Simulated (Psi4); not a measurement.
# SiF2 (SMILES F[Si]F): B3LYP/cc-pVTZ-F12 (density fitting, sweep point 2)

What is the energy change on altering one bond length of SiF2 at B3LYP/cc-pVTZ-F12 (density fitting, sweep point 2)? 

The calculation is run with Psi4 1.11.

**Experimental background.**

The species is the free difluorosilylene molecule, with a singlet ground state, X ¹A₁. All values are taken from reference works.

Geometry offers the most direct comparison. Microwave spectroscopy gives an equilibrium Si–F distance of 1.590 Å and an equilibrium F–Si–F angle of 100.8° [5], which correspond to the minimum of a calculated potential surface. The effective r₀ angle is 101.0° [4]. The rotational constants A₀ = 1.021, B₀ = 0.294 and C₀ = 0.228 cm⁻¹ [4] belong to the ground vibrational level, so constants computed from a static geometry differ from them by vibrational averaging.

For the gas, the symmetric stretch is given as 853 cm⁻¹ and the bend as 344 cm⁻¹ [3]. A second compilation puts the bend at 345 cm⁻¹, listed with matrix data but possibly from gas-phase work, and the symmetric and antisymmetric stretches of the matrix-isolated molecule at 851.5 and 864.6 cm⁻¹ [2]. These are observed fundamentals. Harmonic frequencies should lie above them, by roughly 10 cm⁻¹ for the stretches and less for the bend. The matrix values also contain a shift due to the host, which a calculation on the free molecule leaves out.

The electric dipole moment of the singlet is 1.23 ± 0.02 D [1].

Two excited states have r₀ structures from electronic spectroscopy. The triplet ³B₁ has a bond length of 1.586 Å and an angle of 113.1°, and the singlet ¹B₁ has 1.601 Å and 115.9° [3]. The origin T₀₀ of the triplet lies 26319.478 cm⁻¹ above the ground state [3]. It connects the lowest vibrational levels of the two states, so its counterpart is the adiabatic energy difference corrected for the change in zero-point energy, not the vertical excitation energy. The singlet A ¹B₁ is excited from the ground state at 225 nm in laser-induced fluorescence on fluorine-containing plasmas [6]. That wavelength marks a vibronic transition and is likewise no measure of the vertical energy.

The enthalpy of formation is much less settled. The values for the gas are −638 ± 6 kJ/mol at 298 K [9], −619 ± 17 kJ/mol from tensimetric work [7], −587.85 kJ/mol [8] and −582 kJ/mol from transpiration measurements [7]. The first two agree within their uncertainties. The last two are older values and carry less weight. With 56 kJ/mol between the extremes, the set can expose a gross error in a computed enthalpy but cannot rank good methods.

The first ionisation energy of 11.29 ± 0.1 eV, from retarding-potential-difference electron impact [10], is an old threshold. Later values are lower, near 10.8 eV, and it is a poor target for calculation.

Sources

[1] a printed reference work, on gas-phase electric dipole moments of inorganic molecules
[2] a printed reference work, on vibrational frequencies of triatomic metal halides
[3] a printed reference work, on spectroscopy of triatomic heavy carbene analogs
[4] a printed reference work, on rotational constants and geometry of small molecules
[5] a printed reference work, on gas-phase molecular structures of inorganic molecules
[6] a printed reference work, on laser-induced fluorescence detection of plasma species
[7] a printed reference work, on structures and heats of formation of silylenes
[8] a printed reference work, on thermochemical and exergy tables of inorganic chemicals
[9] a printed reference work, on enthalpies of formation of free radicals
[10] a printed reference work, on ionization and appearance potentials of silicon compounds

This is context; the session makes no direct comparison.

## 1. The molecule

SiF2 has 3 atoms, charge 0, and is taken as a singlet. As SMILES, `F[Si]F`. Geometry: relaxed at GFN2-xTB.

Bond lengths: Si1–F2 1.617 Å, Si1–F3 1.616 Å. Angles: F2–Si1–F3 92.6°.

## 2. A single-point energy at B3LYP/cc-pVTZ-F12 (density fitting, sweep point 2)

File job.inp:

```
memory 1.6 GB

molecule m {
  0 1
  Si     0.004220    -0.007680    -0.744810
  F      1.165930    -0.017340     0.380560
  F     -1.170150     0.025020     0.364240
  symmetry c1
}

set {
  puream               true
  scf_type             df
  dft_radial_points    99
  dft_spherical_points 590
}

energy('b3lyp/cc-pVTZ-F12')
print_variables()
```

Started as:

```bash
$ psi4 -n 1 job.inp job.out
```

job.out:

```text
[...]
  Running in c1 symmetry.
[...]
  Nuclear repulsion =  100.838229127014060
[...]
  Multiplicity = 1
[...]
  Nalpha       = 16
  Nbeta        = 16
[...]
    Number of basis functions: 168
[...]
   @DF-RKS iter   1:  -489.29169221697617   -4.67803e-01   3.95306e-03 DIIS/ADIIS
[...]
   @DF-RKS iter   8:  -489.41339702854486   -5.27297e-08   2.76397e-07 DIIS
[...]
    Orbital Energies [Eh]
    ---------------------
    Doubly Occupied:
       1A    -66.189236     2A    -24.682251     3A    -24.681800
       4A     -5.349800     5A     -3.710861     6A     -3.707758
       7A     -3.704007     8A     -1.213298     9A     -1.185522
      10A     -0.569415    11A     -0.498781    12A     -0.476749
      13A     -0.472385    14A     -0.439075    15A     -0.416290
      16A     -0.311492
[...]
  @DF-RKS Final Energy:  -489.41339702854486
   => Energetics <=
    Nuclear Repulsion Energy =            100.8382291270140598
    One-Electron Energy =                -881.1124420986463974
    Two-Electron Energy =                 324.6789080348788161
    DFT Exchange-Correlation Energy =     -33.8180920917913426
    Empirical Dispersion Energy =           0.0000000000000000
    VV10 Nonlocal Energy =                  0.0000000000000000
    Total Energy =                       -489.4133970285448640
[...]
 Multipole Moments:
 ------------------------------------------------------------------------------------
     Multipole            Electronic (a.u.)      Nuclear  (a.u.)        Total (a.u.)
 ------------------------------------------------------------------------------------
 L = 1.  Multiply by 2.5417464519 to convert [e a0] to [Debye]
 Dipole X            :          0.0040977           -0.0053135           -0.0012159
 Dipole Y            :          0.2315614           -0.9079333           -0.6763719
 Dipole Z            :         -0.0000001            0.0000000           -0.0000001
 Magnitude           :                                                    0.6763730
[...]
```

It took 6.3 s on 1 thread of AMD EPYC 9R45 (Zen 5), shared host; peak memory 1 GiB.

## 3. The distorted shape

File calc.inp:

```
memory 1600 mb

molecule mol {
  Si     0.239068    -0.014219    -0.966595
  F      1.400778    -0.023879     0.158775
  F     -1.170150     0.025020     0.364240
  symmetry c1
}

set reference rks
set puream true
set scf_type df
set dft_radial_points 99
set dft_spherical_points 590

energy("b3lyp/cc-pVTZ-F12")
```

Started as:

```bash
$ psi4 calc.inp calc.out -n 1
```

calc.out:

```text
[...]
  Running in c1 symmetry.
[...]
  Nuclear repulsion =   92.231944164622689
[...]
  Multiplicity = 1
[...]
  Nalpha       = 16
  Nbeta        = 16
[...]
    Number of basis functions: 168
[...]
   @DF-RKS iter   1:  -489.23697056794771   -6.05102e-01   4.13704e-03 DIIS/ADIIS
[...]
   @DF-RKS iter   8:  -489.38161879975053   -5.63905e-08   8.13102e-07 DIIS
[...]
    Orbital Energies [Eh]
    ---------------------
    Doubly Occupied:
       1A    -66.226670     2A    -24.706270     3A    -24.628846
       4A     -5.382838     5A     -3.743822     6A     -3.740587
       7A     -3.737412     8A     -1.220661     9A     -1.105903
      10A     -0.569619    11A     -0.479283    12A     -0.477002
      13A     -0.442567    14A     -0.377298    15A     -0.370952
      16A     -0.331744
[...]
  @DF-RKS Final Energy:  -489.38161879975053
   => Energetics <=
    Nuclear Repulsion Energy =             92.2319441646226892
    One-Electron Energy =                -864.0208717235677796
    Two-Electron Energy =                 316.1503615351098802
    DFT Exchange-Correlation Energy =     -33.7430527759153804
    Empirical Dispersion Energy =           0.0000000000000000
    VV10 Nonlocal Energy =                  0.0000000000000000
    Total Energy =                       -489.3816187997505267
[...]
 Multipole Moments:
 ------------------------------------------------------------------------------------
     Multipole            Electronic (a.u.)      Nuclear  (a.u.)        Total (a.u.)
 ------------------------------------------------------------------------------------
 L = 1.  Multiply by 2.5417464519 to convert [e a0] to [Debye]
 Dipole X            :         -0.4729490           -0.1007691           -0.5737181
 Dipole Y            :         -0.1672036           -0.9980533           -1.1652569
 Dipole Z            :          0.0000000           -0.0000000            0.0000000
 Magnitude           :                                                    1.2988365
[...]
```

It took 6.3 s on 1 thread of AMD EPYC 9R45 (Zen 5), shared host; peak memory 0.99 GiB.

## 4. Results

Level: B3LYP/cc-pVTZ-F12 (density fitting, sweep point 2).

```
                                                          quantity          value
                                         first shape: total energy  -489.41340 Eh
                                        first shape: dipole moment         1.72 D
                                          first shape: HOMO energy       -8.48 eV
                                          first shape: LUMO energy       -2.57 eV
                                        first shape: HOMO–LUMO gap        5.90 eV
                                     distorted shape: total energy  -489.38162 Eh
                                    distorted shape: dipole moment         3.30 D
                                      distorted shape: HOMO energy       -9.03 eV
                                      distorted shape: LUMO energy       -3.26 eV
                                    distorted shape: HOMO–LUMO gap        5.77 eV
energy change with the Si1–F3 bond stretched from 1.616 to 1.939 Å       0.865 eV
```

With the Si1–F3 bond stretched from 1.616 to 1.939 Å the energy rises by 0.86 eV (83.4 kJ/mol). The first shape isn't relaxed at this level, so the change isn't measured from a minimum.
